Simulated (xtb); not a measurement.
# GFN2-xTB run of RbCl (SMILES [Cl][Rb])

What is the vertical ionisation energy of RbCl at GFN2-xTB? 

The calculation is run with xtb 6.7.1.

3 further runs of the same task are left out: 3 set aside as unsound or not needed.

**Experimental background.**

These values come from reference works and describe the diatomic molecule in the gas phase. Microwave spectroscopy gives an equilibrium bond length $r_e = 2.7869\ \mathrm{\AA}$ [6]; a second compilation has the rounded figure $2.79\ \mathrm{\AA}$ [5]. The dipole moment is $10.48\ \mathrm{D}$ [5], against roughly $13\ \mathrm{D}$ for two unit point charges at this distance, the difference reflecting the mutual polarization of the ions. The electron affinity of the molecule is $0.544 \pm 0.01\ \mathrm{eV}$ [1].

For the $^{35}\mathrm{Cl}$ nucleus the quadrupole coupling is $0.774\ \mathrm{MHz}$ in magnitude [7], also compiled as $eqQ = 0.77\ \mathrm{MHz}$ [8]. This is tiny beside the coupling in a free chlorine atom, as befits a nearly closed-shell chloride ion.

The dissociation energy $D_e$ to the separated ions $\mathrm{Rb^+}$ and $\mathrm{Cl^-}$ is $4.917\ \mathrm{eV}$ [2]. Atomization to neutral Rb and Cl takes $100.5\ \mathrm{kcal/mol}$ [3], or about $4.4\ \mathrm{eV}$. The ionic limit lies higher by the ionization energy of Rb less the electron affinity of Cl, roughly $0.6\ \mathrm{eV}$, so the two energies are consistent. Both $r_e$ and $D_e$ refer to the minimum of the potential curve and can be compared with a static calculation without vibrational correction.

More doubtful is a bond dissociation energy of $444\ \mathrm{kJ/mol}$ [4], an older compiled value that lies above the usual figure of about $428\ \mathrm{kJ/mol}$.

Sources

[1] a printed reference work, on electron affinities of molecules and radicals
[2] a printed reference work, on ionic bond model for alkali halide molecules
[3] a printed reference work, on bond energies and atomization of binary compounds
[4] a printed reference work, on melting points, boiling points and bond dissociation energies
[5] a printed reference work, on dipole moments and bond data of small molecules
[6] a printed reference work, on gas-phase molecular structures of inorganic molecules
[7] a printed reference work, on nuclear quadrupole coupling in diatomic halides
[8] a printed reference work, on nuclear quadrupole coupling constants in molecules

The runs below aren't set against these values.

## Step 1: Starting point

The species is RbCl (2 atoms), meant as a singlet with charge 0. SMILES: `[Cl][Rb]`. Geometry: relaxed at PBE0-D4/def2-TZVP.

Bond lengths: Cl1–Rb2 2.844 Å.

## Step 2: Energy and gradient at GFN2-xTB

Contents of detailed.inp:

```
$chrg 0
$spin 0
$end
```

Contents of coord:

```
$coord
      0.000000000000      0.000000000000     -0.121849540516  cl
     -0.000000000000     -0.000000000000      5.252115818172  rb
$end
```

On the command line:

```console
$ xtb coord --gfn2 -I detailed.inp --json --grad > out.txt
```

The log of the run:

```text
* xtb version 6.7.1
[...]
          :  # basis functions                  14          :
[...]
          :  # electrons                         8          :
[...]
          :  Hamiltonian                  GFN2-xTB          :
[...]
          :  net charge                          0          :
          :  unpaired electrons                  0          :
[...]
   *** convergence criteria satisfied after 12 iterations ***
[...]
         ::                     SUMMARY                     ::
         :::::::::::::::::::::::::::::::::::::::::::::::::::::
         :: total energy              -4.811087158488 Eh    ::
         :: gradient norm              0.007286756771 Eh/a0 ::
         :: HOMO-LUMO gap              1.486631573710 eV    ::
         ::.................................................::
         :: SCC energy                -4.812105421254 Eh    ::
         :: -> isotropic ES            0.071857923622 Eh    ::
         :: -> anisotropic ES          0.004984454119 Eh    ::
         :: -> anisotropic XC          0.000394878161 Eh    ::
         :: -> dispersion             -0.000556426141 Eh    ::
         :: repulsion energy           0.001018262767 Eh    ::
         :: add. restraining           0.000000000000 Eh    ::
         :: total charge               0.000000000001 e     ::
         :::::::::::::::::::::::::::::::::::::::::::::::::::::
[...]
         4        2.0000           -0.3581084              -9.7446 (HOMO)
         5                         -0.3034757              -8.2580 (LUMO)
[...]
     #   Z          covCN         q      C6AA      α(0)
     1  17 cl       0.674    -0.585   118.339    16.636
     2  37 rb       0.674     0.585   448.510    74.096
[...]
     #   Z sym  total        # sym  WBO       # sym  WBO       # sym  WBO
 ---------------------------------------------------------------------------
     1  17 cl   0.751 --     2 rb   0.751
     2  37 rb   0.751 --     1 cl   0.751
 ---------------------------------------------------------------------------
[...]
molecular dipole:
                 x           y           z       tot (Debye)
 q only:        0.000       0.000       3.146
   full:        0.000      -0.000       3.494       8.882
molecular quadrupole (traceless):
[...]
          | TOTAL ENERGY               -4.811087158488 Eh   |
          | GRADIENT NORM               0.007286756771 Eh/α |
          | HOMO-LUMO GAP               1.486631573710 eV   |
           -------------------------------------------------
[...]
```

Standard error:

```text
normal termination of xtb
```

Wall time 0.068 s (1 thread of AMD EPYC 7R43 (Zen 3), shared host).

## Step 3: The doublet cation, same level

Contents of struc.xyz:

```xyz
2
ClRb
Cl     0.00000000     0.00000000    -0.06448000
Rb     0.00000000     0.00000000     2.77930000
```

On the command line:

```console
$ xtb struc.xyz --chrg 1 -u 1 --json --grad | tee xtb.out
```

The log of the run:

```text
* xtb version 6.7.1
[...]
          :  # basis functions                  14          :
[...]
          :  # electrons                         7          :
[...]
          :  Hamiltonian                  GFN2-xTB          :
[...]
          :  net charge                          1          :
          :  unpaired electrons                  1          :
[...]
   *** convergence criteria satisfied after 18 iterations ***
[...]
         ::                     SUMMARY                     ::
         :::::::::::::::::::::::::::::::::::::::::::::::::::::
         :: total energy              -4.314612930666 Eh    ::
         :: gradient norm              0.009561150480 Eh/a0 ::
         :: HOMO-LUMO gap              3.037487674519 eV    ::
         ::.................................................::
         :: SCC energy                -4.315631193433 Eh    ::
         :: -> isotropic ES            0.161176049321 Eh    ::
         :: -> anisotropic ES         -0.003198715235 Eh    ::
         :: -> anisotropic XC          0.000607367848 Eh    ::
         :: -> dispersion             -0.000483431352 Eh    ::
         :: repulsion energy           0.001018262767 Eh    ::
         :: add. restraining           0.000000000000 Eh    ::
         :: total charge               1.000000000015 e     ::
         :::::::::::::::::::::::::::::::::::::::::::::::::::::
[...]
         4        1.5205           -0.6526917             -17.7606 (HOMO)
         5                         -0.5410661             -14.7232 (LUMO)
[...]
     #   Z          covCN         q      C6AA      α(0)
     1  17 Cl       0.674     0.195    93.084    14.755
     2  37 Rb       0.674     0.805   430.434    72.593
[...]
     #   Z sym  total        # sym  WBO       # sym  WBO       # sym  WBO
 ---------------------------------------------------------------------------
     1  17 Cl   0.357 --     2 Rb   0.357
     2  37 Rb   0.357 --     1 Cl   0.357
 ---------------------------------------------------------------------------
[...]
molecular dipole:
                 x           y           z       tot (Debye)
 q only:        0.000       0.000       4.205
   full:        0.000      -0.000       4.573      11.624
molecular quadrupole (traceless):
[...]
          | TOTAL ENERGY               -4.314612930666 Eh   |
          | GRADIENT NORM               0.009561150480 Eh/α |
          | HOMO-LUMO GAP               3.037487674519 eV   |
           -------------------------------------------------
[...]
```

Standard error:

```text
normal termination of xtb
```

It took 0.056 s on 1 thread of AMD EPYC 7R43 (Zen 3), shared host.

## Step 4: Summary of results

Level: GFN2-xTB.

| quantity | value |
| --- | --- |
| singlet RbCl: total energy | -4.81109 Eh |
| singlet RbCl: dipole moment | 8.88 D |
| singlet RbCl: HOMO energy | -9.74 eV |
| singlet RbCl: LUMO energy | -8.26 eV |
| singlet RbCl: HOMO–LUMO gap | 1.49 eV |
| singlet RbCl: dispersion energy | -1.46 kJ/mol |
| singlet RbCl: largest force on an atom | 0.265 eV/Å |
| singlet RbCl: mean polarisability (D4 model) | 90.7 bohr³ |
| doublet cation: total energy | -4.31461 Eh |
| doublet cation: HOMO energy (partly filled) | -17.76 eV |
| doublet cation: LUMO energy | -14.72 eV |
| doublet cation: dispersion energy | -1.27 kJ/mol |
| doublet cation: largest force on an atom | 0.348 eV/Å |
| doublet cation: mean polarisability (D4 model) | 87.3 bohr³ |
| vertical ionisation energy (to the doublet cation) | 13.510 eV |

In words: Removing an electron at fixed nuclei costs 13.51 eV (312 kcal/mol). The largest force (singlet RbCl) is 0.26 eV/Å: the shape isn't a stationary point for this species at this level. No empirical shift is applied, and without it xTB methods put this difference several eV too high.
